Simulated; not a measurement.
# InP: single point

The task, for InP: one run (single point).

Program: the unnamed code. Level of theory: DFT HSE06, spin-orbit coupling, plane waves, PAW. These are calculated values, not measurements.

**The experiment to reproduce.**

From a printed reference work, data compilation, for a bulk crystal of InP at 1.6 K: band gap 1.4236 eV (direct).

The runs below are set against these values where they give the same quantity.

## 1. Starting point

Symmetry: F-43m, No. 216, cubic system. The conventional cell has a = 5.869 Å, b = 5.869 Å, c = 5.869 Å, α = 90.00°, β = 90.00°, γ = 90.00°. In (site symmetry -43m) is surrounded by 4 P at 2.54 Å. P (site symmetry -43m) has 4 In at 2.54 Å as nearest neighbours.

Structure file:

```xyz
2
Lattice="0.0000 2.9343 2.9343 2.9343 0.0000 2.9343 2.9343 2.9343 0.0000" Properties=species:S:1:pos:R:3 pbc="T T T"
In    0.0000    0.0000    0.0000
P     1.4672    1.4672    1.4672
```

## 2. Single point: InP

File input.yaml:

```yaml
crystal:
  lattice:
    - [0.0, 2.93435, 2.93435]
    - [2.93435, 0.0, 2.93435]
    - [2.93435, 2.93435, 0.0]
  atoms:
    - { symbol: In, position: [0.0, 0.0, 0.0] }
    - { symbol: P, position: [0.25, 0.25, 0.25] }
scf:
  occupations: { method: gaussian, width: 0.01 }
  n_extra_bands: 8
output:
  eigenvalues: true
  eigenstates:
    kpoints:
      - [0, 0, 0]
      - [0, 0.0015, 0.0015]
      - [0, 0.003, 0.003]
      - [0, 0.0045, 0.0045]
      - [0, 0.006, 0.006]
      - [0.001061, 0.001061, 0.002121]
      - [0.002121, 0.002121, 0.004243]
      - [0.003182, 0.003182, 0.006364]
      - [0.004243, 0.004243, 0.008485]
    e_range: [-1.5, 2]
  write_density: true
  write_potential: true
  elf: true
  volumetric_format: npy
hamiltonian:
  xc: hse06
  pseudopotentials: { kind: paw_fr }
kpoints:
  mp_grid: { grid: [8, 8, 8] }
magnetization:
  noncollinear: true
  spin_orbit: true
```

The run is started by

```console
$ dft run input.yaml --threads 8 --pin off --max-ram 16384MiB --backend cpu --events-out ev --progress --plain --runs-dir out
```

The program printed:

```text
Warning: RAYON_NUM_THREADS=8 ignored (pool sized by the plan → 8); use --threads N
scf.n_extra_bands = 8 over 18 filled bands (N_el = 18.0): the run solves 26 bands
Engine: dft, aarch64-unknown-linux-gnu
Pseudopotentials: kind: paw_fr
Pseudopotential: In, paw_fr, valence charge 13, recommended cutoff 420 eV (normal), In.paw#standard-fr
Pseudopotential: P, paw_fr, valence charge 5, recommended cutoff 420 eV (normal), P.paw#standard-fr
Functional definition: HSE06
  parameter a = 0.25
  parameter omega = 0.11/bohr
  exchange = pbe_x - a*pbe_x_sr(omega) + a*exact_x_sr(omega)
  correlation = pbe_c
non-collinear run that drives no moment, with spin-orbit: no starting moment large enough to seed its density (crystal.atoms[].spin), no starting occupations that ask for one, no magnetisation constraint and no magnetic field, so the semilocal B_xc is pinned to zero
Crystal: 2 atoms, lattice volume = 50.532 Å³
Basis set: ecut = 420 eV, 965 PW (Γ)
Bands: 26, of which v1, the nominal top of the filled ones, is band 18 counted from 1 (17 counted from 0)
Symmetry: 24 space group operations + 24 with time reversal
Magnetic group: BNS 216.75 (UNI 1577), of the structure as read, at distance tolerance 3.7e-5 Å
k-points: 29 of 512 (time reversal used)
Projection manifold: j_resolved (fully-relativistic pseudo-atomic orbitals)
Non-local potential: In, projectors of the file, l = 0: 2, l = 1: 4, l = 2: 4, l = 3: 4
Non-local potential: P, projectors of the file, l = 0: 2, l = 1: 4, l = 2: 4
PAW form: soft (Blöchl's): semilocal exchange-correlation on the pseudo side does not see the compensation charge
PAW frozen core: In, regenerated for the run's functional, and the local potential with it (the file was generated under x = pbe(κ = 0.804, μ = 0.2195149727645171), c = pbe(β = 0.06672455060314922))
PAW frozen core: P, regenerated for the run's functional, and the local potential with it (the file was generated under x = pbe(κ = 0.804, μ = 0.2195149727645171), c = pbe(β = 0.06672455060314922))
PAW one-centre angular grid: In, 590 points (default); XC on 96 Gauss nodes
PAW one-centre angular grid: P, 110 points (default); XC on 64 Gauss nodes
Initial density: superposition of atomic densities (chi_scale 0.1, normalization cell, long waves kept (reshape's long-wave potential 0.00 eV rms))
Initial wavefunctions: pseudopotential atomic-orbital guess
Functional: x = pbe(κ = 0.804, μ = 0.2195149727645171), c = pbe(β = 0.06672455060314922), warm-up for x = pbe(κ = 0.804, μ = 0.2195149727645171) + 0.25 (exact − pbe) at short range (hse, ω = 0.20786987370883472 Å⁻¹), c = pbe(β = 0.06672455060314922); HSE06 as pw.x's `hse` composes it (authors' and Libxc's form: `xc: wpbeh`)
SCF iter   1: F=—  HF=-6356.104739 eV  |F-HF|=—  |Δ(HF+E_count)|=         —  Δρ=3.47e-2  dr2=8.60e-1  dr2_m=0.00e0 (ungated)  ethr=1.00e-1  |M|=0.00e0 ∫|m|=0.00e0 μB  |m|>n=0.0e0 m-floor=0.0e0 τ_xc=0.0e0  β_m=0.30  ⟨swp⟩=4.5  Hψ=2861  notcnv=0
preconditioner: auto → none  [insulator: Δε(μ)=0.944 eV  Ē_g=14.512 eV  σ=0.010 eV  W_gap=1.00  n_scr=14 (ndim 8)  ℏωp=22.2 eV  f_vac=0.000  D(μ)=0.00/eV (n_scr^D=0)]
SCF iter   2: F=—  HF=-6355.924842 eV  |F-HF|=—  |Δ(HF+E_count)|=   1.80e-1  Δρ=2.16e-2  dr2=2.05e-1  dr2_m=0.00e0 (ungated)  ethr=4.78e-3  |M|=0.00e0 ∫|m|=0.00e0 μB  |m|>n=0.0e0 m-floor=0.0e0 τ_xc=0.0e0  β_m=0.43  ⟨swp⟩=3.3  Hψ=1706  notcnv=0  defer=7
iter 3 solved again at ethr=9.57e-5 eV; its pass at ethr=1.14e-3 eV (dr2=1.72e-2 eV) is discarded
SCF iter   3: F=—  HF=-6355.909438 eV  |F-HF|=—  |Δ(HF+E_count)|=   1.54e-2  Δρ=7.37e-3  dr2=1.75e-2  dr2_m=0.00e0 (ungated)  ethr=9.57e-5  |M|=0.00e0 ∫|m|=0.00e0 μB  |m|>n=0.0e0 m-floor=0.0e0 τ_xc=0.0e0  β_m=0.57  ⟨swp⟩=3.6  Hψ=3595  notcnv=0  defer=18
SCF iter   4: F=—  HF=-6355.910034 eV  |F-HF|=—  |Δ(HF+E_count)|=   5.96e-4  Δρ=1.67e-3  dr2=1.04e-3  dr2_m=0.00e0 (ungated)  ethr=9.57e-5  |M|=0.00e0 ∫|m|=0.00e0 μB  |m|>n=0.0e0 m-floor=0.0e0 τ_xc=0.0e0  β_m=0.55  ⟨swp⟩=3.2  Hψ=1660  notcnv=0  defer=4
SCF iter   5: F=—  HF=-6355.910106 eV  |F-HF|=—  |Δ(HF+E_count)|=   7.17e-5  Δρ=3.84e-4  dr2=7.20e-5  dr2_m=0.00e0 (ungated)  ethr=5.77e-6  |M|=0.00e0 ∫|m|=0.00e0 μB  |m|>n=0.0e0 m-floor=0.0e0 τ_xc=0.0e0  β_m=0.77  ⟨swp⟩=4.4  Hψ=2271  notcnv=0  defer=17
SCF iter   6: F=-6355.910086 eV  HF=-6355.910114 eV  |F-HF|=2.85e-5  |Δ(HF+E_count)|=   8.23e-6  Δρ=2.21e-4  dr2=3.78e-5  dr2_m=0.00e0 (ungated)  ethr=4.00e-7  |M|=0.00e0 ∫|m|=0.00e0 μB  |m|>n=0.0e0 m-floor=0.0e0 τ_xc=0.0e0  ⟨swp⟩=3.9  Hψ=1838  notcnv=0  defer=12
SCF 1 stopped early in 6 iterations: F = -6355.910086 eV  dr2 = 3.78e-5
Projection manifold: j_resolved (fully-relativistic pseudo-atomic orbitals)
Initial density: handed on by an earlier stage of this run
Initial wavefunctions: those handed on with the density
Functional: x = pbe(κ = 0.804, μ = 0.2195149727645171) + 0.25 (exact − pbe) at short range (hse, ω = 0.20786987370883472 Å⁻¹), c = pbe(β = 0.06672455060314922); HSE06 as pw.x's `hse` composes it (authors' and Libxc's form: `xc: wpbeh`)
Exchange kernel: α = 0.2500, screened, ω = 0.2079 Å⁻¹, Wigner–Seitz truncation, v(0) = 1046.9318 eV·Å³, q-mesh 8×8×8, nearest image of the exchange supercell L = 33.20 Å, pair-density grid 18×18×18, without the augmentation charges, whose exchange is taken in its separable form by FFT convolution over the k-point mesh (sized by the pseudopotential files, 24×24×24 at the most), smooth part of the exact exchange by density-matrix convolution
Frozen-core exchange: fock
SCF iter   1: F=—  HF=-6356.540213 eV  |F-HF|=—  |Δ(HF+E_count)|=         —  Δρ=5.23e-3  dr2=8.43e-3  dr2_m=0.00e0 (ungated)  ethr=2.10e-6  |M|=0.00e0 ∫|m|=0.00e0 μB  |m|>n=0.0e0 m-floor=0.0e0 τ_xc=0.0e0  β_m=0.30  ⟨swp⟩=7.6  Hψ=4101  notcnv=0
preconditioner: auto → none  [insulator: Δε(μ)=1.365 eV  Ē_g=16.778 eV  σ=0.010 eV  W_gap=1.00  n_scr=14 (ndim 8)  ℏωp=22.2 eV  f_vac=0.015  D(μ)=0.00/eV (n_scr^D=0)]
SCF iter   2: F=—  HF=-6356.538423 eV  |F-HF|=—  |Δ(HF+E_count)|=   1.79e-3  Δρ=1.85e-3  dr2=2.27e-3  dr2_m=0.00e0 (ungated)  ethr=2.10e-6  |M|=0.00e0 ∫|m|=0.00e0 μB  |m|>n=0.0e0 m-floor=0.0e0 τ_xc=0.0e0  β_m=0.65  ⟨swp⟩=4.0  Hψ=2772  notcnv=0
SCF iter   3: F=—  HF=-6356.538384 eV  |F-HF|=—  |Δ(HF+E_count)|=   3.95e-5  Δρ=1.11e-3  dr2=1.23e-3  dr2_m=0.00e0 (ungated)  ethr=2.10e-6  |M|=0.00e0 ∫|m|=0.00e0 μB  |m|>n=0.0e0 m-floor=0.0e0 τ_xc=0.0e0  β_m=0.60  ⟨swp⟩=3.9  Hψ=2390  notcnv=0
SCF iter   4: F=—  HF=-6356.543329 eV  |F-HF|=—  |Δ(HF+E_count)|=   4.95e-3  Δρ=5.91e-4  dr2=1.17e-4  dr2_m=0.00e0 (ungated)  ethr=2.10e-6  |M|=0.00e0 ∫|m|=0.00e0 μB  |m|>n=0.0e0 m-floor=0.0e0 τ_xc=0.0e0  β_m=0.60  ⟨swp⟩=4.2  Hψ=2902  notcnv=0
SCF iter   5: F=—  HF=-6356.543311 eV  |F-HF|=—  |Δ(HF+E_count)|=   1.81e-5  Δρ=1.49e-4  dr2=3.36e-5  dr2_m=0.00e0 (ungated)  ethr=5.24e-7  |M|=0.00e0 ∫|m|=0.00e0 μB  |m|>n=0.0e0 m-floor=0.0e0 τ_xc=0.0e0  β_m=0.77  ⟨swp⟩=2.0  Hψ=1276  notcnv=0
SCF iter   6: F=—  HF=-6356.543468 eV  |F-HF|=—  |Δ(HF+E_count)|=   1.57e-4  Δρ=1.86e-4  dr2=2.26e-5  dr2_m=0.00e0 (ungated)  ethr=3.38e-8  |M|=0.00e0 ∫|m|=0.00e0 μB  |m|>n=0.0e0 m-floor=0.0e0 τ_xc=0.0e0  β_m=0.77  ⟨swp⟩=4.8  Hψ=2265  notcnv=0
SCF iter   7: F=-6356.543460 eV  HF=-6356.543461 eV  |F-HF|=4.16e-7  |Δ(HF+E_count)|=   7.49e-6  Δρ=2.46e-5  dr2=2.03e-6  dr2_m=0.00e0 (ungated)  ethr=3.38e-8  |M|=0.00e0 ∫|m|=0.00e0 μB  |m|>n=0.0e0 m-floor=0.0e0 τ_xc=0.0e0  ⟨swp⟩=3.4  Hψ=1522  notcnv=0
SCF 2 stopped early in 7 iterations: F = -6356.543460 eV  dr2 = 2.03e-6
hybrid outer 1: dexx = +5.943e-3 eV, tail = 8.25e-6 eV
Projection manifold: j_resolved (fully-relativistic pseudo-atomic orbitals)
Exchange kernel: α = 0.2500, screened, ω = 0.2079 Å⁻¹, Wigner–Seitz truncation, v(0) = 1046.9318 eV·Å³, q-mesh 8×8×8, nearest image of the exchange supercell L = 33.20 Å, pair-density grid 18×18×18, without the augmentation charges, whose exchange is taken in its separable form by FFT convolution over the k-point mesh (sized by the pseudopotential files, 24×24×24 at the most), smooth part of the exact exchange by density-matrix convolution
Frozen-core exchange: fock
SCF iter   1: F=—  HF=-6356.543352 eV  |F-HF|=—  |Δ(HF+E_count)|=         —  Δρ=2.81e-5  dr2=3.70e-7  dr2_m=0.00e0 (ungated)  ethr=2.29e-7  |M|=0.00e0 ∫|m|=0.00e0 μB  |m|>n=0.0e0 m-floor=0.0e0 τ_xc=0.0e0  β_m=0.30  ⟨swp⟩=4.9  Hψ=1860  notcnv=0
preconditioner: auto → none  [insulator: Δε(μ)=1.436 eV  Ē_g=16.746 eV  σ=0.010 eV  W_gap=1.00  n_scr=14 (ndim 8)  ℏωp=22.2 eV  f_vac=0.016  D(μ)=0.00/eV (n_scr^D=0)]
iter 2 solved again at ethr=5.34e-11 eV; its pass at ethr=1.92e-9 eV (dr2=9.61e-9 eV) is discarded
SCF iter   2: F=-6356.543352 eV  HF=-6356.543352 eV  |F-HF|=1.86e-9  |Δ(HF+E_count)|=   5.67e-8  Δρ=7.44e-6  dr2=3.17e-8  dr2_m=0.00e0 (ungated)  ethr=5.34e-11  |M|=0.00e0 ∫|m|=0.00e0 μB  |m|>n=0.0e0 m-floor=0.0e0 τ_xc=0.0e0  ⟨swp⟩=3.7  Hψ=3717  notcnv=0  defer=12
SCF 3 converged in 2 iterations: F = -6356.543352 eV  dr2 = 3.17e-8
hybrid outer 2: dexx = +9.937e-8 eV, tail = 7.78e-8 eV, Δε = 1.96e-3 eV (about 2.70e-4 eV left of the loop's levels)
NSCF: frozen V_eff on 9 k-points
hybrid SCF converged: 2 outer / 9 inner (+6 warm-up), last move |dexx| = 9.94e-8 eV, tail = 7.78e-8 eV
Magnetization: |M| = 0.0000 μB,  M = (+0.0000, +0.0000, +0.0000) μB
Absolute magnetization: 0.0000 μB (∫|m|)
  site 0: m = (+0.0000, +0.0000, +0.0000) μB, |m| = 0.0000 μB  (R = 1.05 Å)
  site 1: m = (+0.0000, +0.0000, +0.0000) μB, |m| = 0.0000 μB  (R = 1.05 Å)
Free energy (F): -6356.543352 eV
Frozen-core exchange: fock
Harris-Foulkes:  -6356.543352 eV  (|F-HF|=1.86e-9)
Internal energy: -6356.543352 eV  (E = F + TS)
E sigma→0 (E₀):  -6356.543352 eV
Fermi energy:    7.283250 eV
--- Per-component energies (eV) ---
  E_band       = -81.144575
  E_kinetic    = 313.702132
  E_local      = -1401.232590  (includes V_loc(G=0)·N_el)
  E_nonlocal   = 401.212919
  E_hartree    = 554.155411
  E_xc         = -220.835802
  E_vxc        = -128.418404  (∫ρ·V_xc dr)
  E_exx        = -40.468292  (= α·E_x^exact, valence–valence)
  E_paw        = -4744.409534  (= ΣΔE_a)
  E_vpaw       = -293.782434  (= ΣTr[D̂ρ^β])
  E_aug_tail   = 0.000030  (compensation charges beyond the density's cutoff)
  E_ewald      = -1219.106662
  E_core_change = 0.439037  (= ΣΔE_core)
  E_smearing   = -0.000000  (= −TS)
  E_closure    = -0.000000  (closes the sum)
  Σ components = -6356.543352   (vs F -6356.543352, Δ=0.00e0)
--- Band table (eV; the first three rows and the last of 29) ---
  k-point 0: bands = ["-9.8411", "-9.8411", "-9.8411", "-9.8411", "-9.0343", "-9.0343", "-8.9240", "-8.9240", "-8.9240", "-8.9240", "-6.1847", "-6.1847", "6.4462", "6.4462", "6.5655", "6.5655", "6.5655", "6.5655", "8.0010", "8.0010", "11.1284", "11.1284", "11.5874", "11.5874", "11.5874", "11.5874"]
  k-point 1: bands = ["-9.8433", "-9.8433", "-9.8431", "-9.8355", "-9.0357", "-9.0357", "-8.9313", "-8.9313", "-8.9227", "-8.9133", "-5.9918", "-5.9918", "4.9708", "4.9708", "6.2826", "6.2826", "6.3669", "6.3780", "8.9168", "8.9168", "11.4163", "11.4163", "11.7524", "11.7524", "11.8781", "11.8807"]
  k-point 2: bands = ["-9.8496", "-9.8496", "-9.8406", "-9.8298", "-9.0373", "-9.0373", "-8.9472", "-8.9472", "-8.9097", "-8.8965", "-5.4523", "-5.4523", "2.8469", "2.8469", "5.8693", "5.8693", "5.9722", "5.9862", "9.0905", "9.0905", "12.0448", "12.0448", "12.3023", "12.3089", "12.7651", "12.7651"]
  k-point 28: bands = ["-9.9270", "-9.8556", "-9.7991", "-9.7845", "-9.1341", "-8.9641", "-8.9528", "-8.9241", "-8.8924", "-8.8895", "-3.5401", "-3.5320", "0.4825", "0.4977", "3.2390", "3.3144", "3.3821", "3.4608", "11.5643", "11.5685", "11.8974", "11.9254", "12.8861", "13.1187", "13.5355", "13.5802"]
```

It took 4 min on 8 threads of Arm Neoverse V2, shared host; peak memory 4.9 GiB.

Axes a, b and c in the maps are those of this run's conventional cell (a, b, c = 5.869, 5.869, 5.869 Å).

Density in a lattice plane of the grid's cell (edges 5.87 and 5.87 Å, at 0.000 of the third edge), which holds In.

Ten even steps from ' ' (0.01 e/Å³) to '@' (13.14 e/Å³):
```
**++::..                                  ..::++
::::..                                      ..::
                                                
                                                
                                                
                                                
                                                
                    ..::::::..                  
                  ..::++**++::..                
                  ..==##@@##==..                
                  ..::++**++::..                
                    ..::::::..                  
                                                
                                                
                                                
                                                
                                                
::::..                                      ..::
**++::..                                  ..::++
@@##==..                                  ..==##
```
Columns run along the first of these edges and rows up along the second, over one cell in 24 and 20 even steps from the bottom left corner. Atoms in the plane (fractional): In at (0.00, 0.00), In at (0.50, 0.50).

ELF in the same plane.

Ten even steps from '0' (0.00) to '9' (0.53):
```
002443321000000012334420
224434543100000134543442
444457765321012356775444
334589987532123578998543
334689998643334689998643
223578998543334589987532
012356775444444457765321
000134543442224434543100
000012334420002443321000
000012334310001343321000
000012334420002443321000
000134543442224434543100
012356775444444457765321
123578998543334589987532
334689998643334689998643
334589987532223578998543
444457765321012356775444
224434543100000134543442
002443321000000012334420
001343321000000012334310
```
Columns run along the first of these edges and rows up along the second, over one cell in 24 and 20 even steps from the bottom left corner. Atoms in the plane (fractional): In at (0.00, 0.00), In at (0.50, 0.50).

Both are smooth fields of the valence electrons: close to the nuclei they are not physical.

Outside the cores ELF peaks at 0.90 on the P–In line, 0.8 Å from P.

## 3. Results

| step | volume (Å³/atom) | pressure (GPa) | energy (eV) | gap on the mesh (eV) | time |
| --- | --- | --- | --- | --- | --- |
| 2 | 25.27 | n/a | -6356.543 | 1.44 | 4 min |

**Reading.** A measured gap of InP is 1.4236 eV (direct; 1.6 K; a printed reference work, data compilation); the calculated 1.44 eV misses it by +0.01 eV. It is a Kohn-Sham gap, without temperature or zero-point motion.
